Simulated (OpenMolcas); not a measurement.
# BrF (bromine fluoride) at FNO-MP2/3-21G (RICD fitting, virtual fraction 0.4)

Aim: the energy change on altering one bond length of BrF (bromine fluoride) at FNO-MP2/3-21G (RICD fitting, virtual fraction 0.4), from 2 runs. 

Program for the calculation: OpenMolcas 26.06.

**What is known from experiment.**

All values here are compiled ones for gaseous BrF, better suited to checking a calculation broadly than to fine tests.

The bond length is given as 1.76 Å, mainly from molecular spectroscopy [4], and as 1.7556 Å [5]. The second is an older value, slightly below the usual equilibrium length of 1.76 Å, so its last two digits should carry little weight.

The bond dissociation energy is 59.4 kcal/mol at 298 K [9]. The same figure recurs elsewhere [10][11] and counts once; it is old, and some later compilations give more. A static calculation without spin-orbit coupling should come out roughly 4 kcal/mol higher, mostly because of the splitting in atomic bromine. Zero-point energy, about 1 kcal/mol, is nearly cancelled by the thermal correction to 298 K.

The formation enthalpy is −58.6 kJ/mol at 298.15 K [1], −12.1 ± 0.4 kcal/mol (about −51 kJ/mol) at 0 K [3], and −93.8 kJ/mol in another compilation [2]. The first two agree once the heat content of the elements, chiefly condensed bromine, is allowed for. Combined with the enthalpies of the gaseous atoms, −58.6 kJ/mol also reproduces the dissociation energy above, whereas −93.8 kJ/mol would require a bond stronger by some 35 kJ/mol and is doubtful.

The dipole moment is listed as 1.42 D [6] and 1.29 D [7]. The lower figure is an old microwave value, and later measurements support the higher.

The ⁷⁹Br quadrupole coupling is 1089.0 MHz in magnitude [8], an old value that tests the size of the computed field gradient but not its sign.

Sources

[1] a printed reference work, on standard electrode potentials and thermochemical data tables
[2] a printed reference work, on standard thermodynamic properties of inorganic substances
[3] a printed reference work, on enthalpies of formation of small gas molecules
[4] a printed reference work, on bond energies and bond lengths of simple molecules
[5] a printed reference work, on bond force constants and lengths of diatomic molecules
[6] a printed reference work, on molecular shape, bond polarity and dipole moments
[7] a printed reference work, on preparation and properties of halogen fluorides
[8] a printed reference work, on nuclear quadrupole coupling in diatomic halides
[9] a printed reference work, on bond dissociation energies of gaseous molecules
[10] a printed reference work, on lone pairs, electronegativity and diatomic bond energies
[11] a printed reference work, on thermodynamic properties of gaseous interhalogen compounds

This is context; the session makes no direct comparison.

### 1 The system as given

BrF has 2 atoms, charge 0, and is taken as a singlet. SMILES: `FBr`. The coordinates come from a GFN2-xTB relaxation.

Bond lengths: F1–Br2 1.800 Å.

### 2 A single-point energy at FNO-MP2/3-21G (RICD fitting, virtual fraction 0.4)

Contents of job.input:

```
&GATEWAY
 BASLIB=$CurrDir
 COORD
 2
 bohr
 F      0.00000000     0.00000000     0.00000000
 Br     0.00000000     0.00000000     3.40139364
 BASIS=3-21G
 GROUP=NoSym
 RICD

&SEWARD

&SCF
 PRORBITALS=0

&MBPT2
 FNOMP2=0.4
 DOMP2
 FROZEN=10
```

The basis set 3-21G is read from a file made from the Basis Set Exchange's data (not shown).

Run with:

```console
$ export MOLCAS_MEM=1860
$ pymolcas job.input > job.log
```

Standard output, cut to the lines that bear on the results:

```text
--- Start Module: gateway ---
[...]
--- Stop Module: gateway /rc=_RC_ALL_IS_WELL_ ---
[...]
      Basis functions           31
[...]
--- Start Module: scf ---
[...]
       Convergence after   9 Iterations
[...]
::    Total SCF energy                              -2658.8774599159
[...]
      Total spin, S                                     0.0000000000
[...]
      Total electronic charge=   44.000000
      Total            charge=   -0.000000
[...]
      Dipole Moment (debye):
      Origin of the operator (angstrom)=    0.0000    0.0000    1.4507
                   X=  2.2410E-15               Y=  3.8230E-16               Z=  1.9448E+00           Total=  1.9448E+00
      Quadrupole Moment (debye*angstrom):
[...]
--- Stop Module: scf /rc=_RC_ALL_IS_WELL_ ---
--- Start Module: mbpt2 ---
[...]
WARNING!
Default frozen orbitals as non valence orbitals is overwritten by user input.
Default values:  15
[...]
       Reference weight ( Cref**2 )         =        0.97003
::    Total MBPT2 energy                            -2658.9772258298
[...]
--- Stop Module: mbpt2 /rc=_RC_ALL_IS_WELL_ ---
[...]
```

It took 2.2 s on 1 thread of Intel Xeon Platinum 8259CL at 2.50GHz (Skylake/Cascade Lake), shared host; peak memory 0.091 GiB.

### 3 The distorted shape at the same level

Contents of job.input:

```
* BrF FNO-MP2

&GATEWAY
  BasLib=$CurrDir
  Coord
  2
  bohr
  F      0.00000000     0.00000000    -3.40143144
  Br     0.00000000     0.00000000     3.40139364
  Basis=3-21G
  Group=NoSym
  RICD

&SEWARD

&SCF
  PrOrbitals=0

&MBPT2
  FNOMP2=0.4
  DoMP2
  Frozen=10
```

The basis set 3-21G is read from a file made from the Basis Set Exchange's data (not shown).

Run with:

```console
$ export MOLCAS_MEM=1860
$ pymolcas job.input > job.log
```

Standard output, cut to the lines that bear on the results:

```text
--- Start Module: gateway ---
[...]
--- Stop Module: gateway /rc=_RC_ALL_IS_WELL_ ---
[...]
      Basis functions           31
[...]
--- Start Module: scf ---
[...]
       Convergence after  20 Iterations
[...]
::    Total SCF energy                              -2658.6063597763
[...]
      Total spin, S                                     0.0000000000
[...]
      Total electronic charge=   44.000000
      Total            charge=   -0.000000
[...]
      Dipole Moment (debye):
      Origin of the operator (angstrom)=    0.0000    0.0000    1.1015
                   X= -4.3104E-13               Y=  3.4589E-13               Z=  2.7304E+00           Total=  2.7304E+00
      Quadrupole Moment (debye*angstrom):
[...]
--- Stop Module: scf /rc=_RC_ALL_IS_WELL_ ---
--- Start Module: mbpt2 ---
[...]
WARNING!
Default frozen orbitals as non valence orbitals is overwritten by user input.
Default values:  15
[...]
       Reference weight ( Cref**2 )         =        0.53333
::    Total MBPT2 energy                            -2658.9350404003
[...]
--- Stop Module: mbpt2 /rc=_RC_ALL_IS_WELL_ ---
[...]
```

It took 2.5 s on 1 thread of Intel Xeon Platinum 8259CL at 2.50GHz (Skylake/Cascade Lake), shared host; peak memory 0.091 GiB.

### 4 What came out

Level: FNO-MP2/3-21G (RICD fitting, virtual fraction 0.4), 10 core orbitals frozen.

```
                                                          quantity           value
                                         first shape: total energy  -2658.97723 Eh
                   first shape: dipole moment (mean-field density)          1.94 D
                  first shape: HOMO energy (Hartree–Fock orbitals)       -11.94 eV
                  first shape: LUMO energy (Hartree–Fock orbitals)         1.76 eV
                first shape: HOMO–LUMO gap (Hartree–Fock orbitals)        13.70 eV
         first shape: correlation energy (10 core orbitals frozen)       -99.8 mEh
                                     distorted shape: total energy  -2658.93504 Eh
               distorted shape: dipole moment (mean-field density)          2.73 D
              distorted shape: HOMO energy (Hartree–Fock orbitals)        -9.52 eV
              distorted shape: LUMO energy (Hartree–Fock orbitals)        -5.69 eV
            distorted shape: HOMO–LUMO gap (Hartree–Fock orbitals)         3.83 eV
     distorted shape: correlation energy (10 core orbitals frozen)      -328.7 mEh
energy change with the F1–Br2 bond stretched from 1.800 to 3.600 Å        1.148 eV
```

**Reading.** One bond (distorted shape) is far stretched, which a spin-restricted single reference describes badly; perturbation theory on it can break down and give far too much correlation. With the F1–Br2 bond stretched from 1.800 to 3.600 Å the energy rises by 1.15 eV (111 kJ/mol). The first shape isn't relaxed at this level, so the change isn't measured from a minimum. A restricted reference can't describe the breaking bond well at this length.
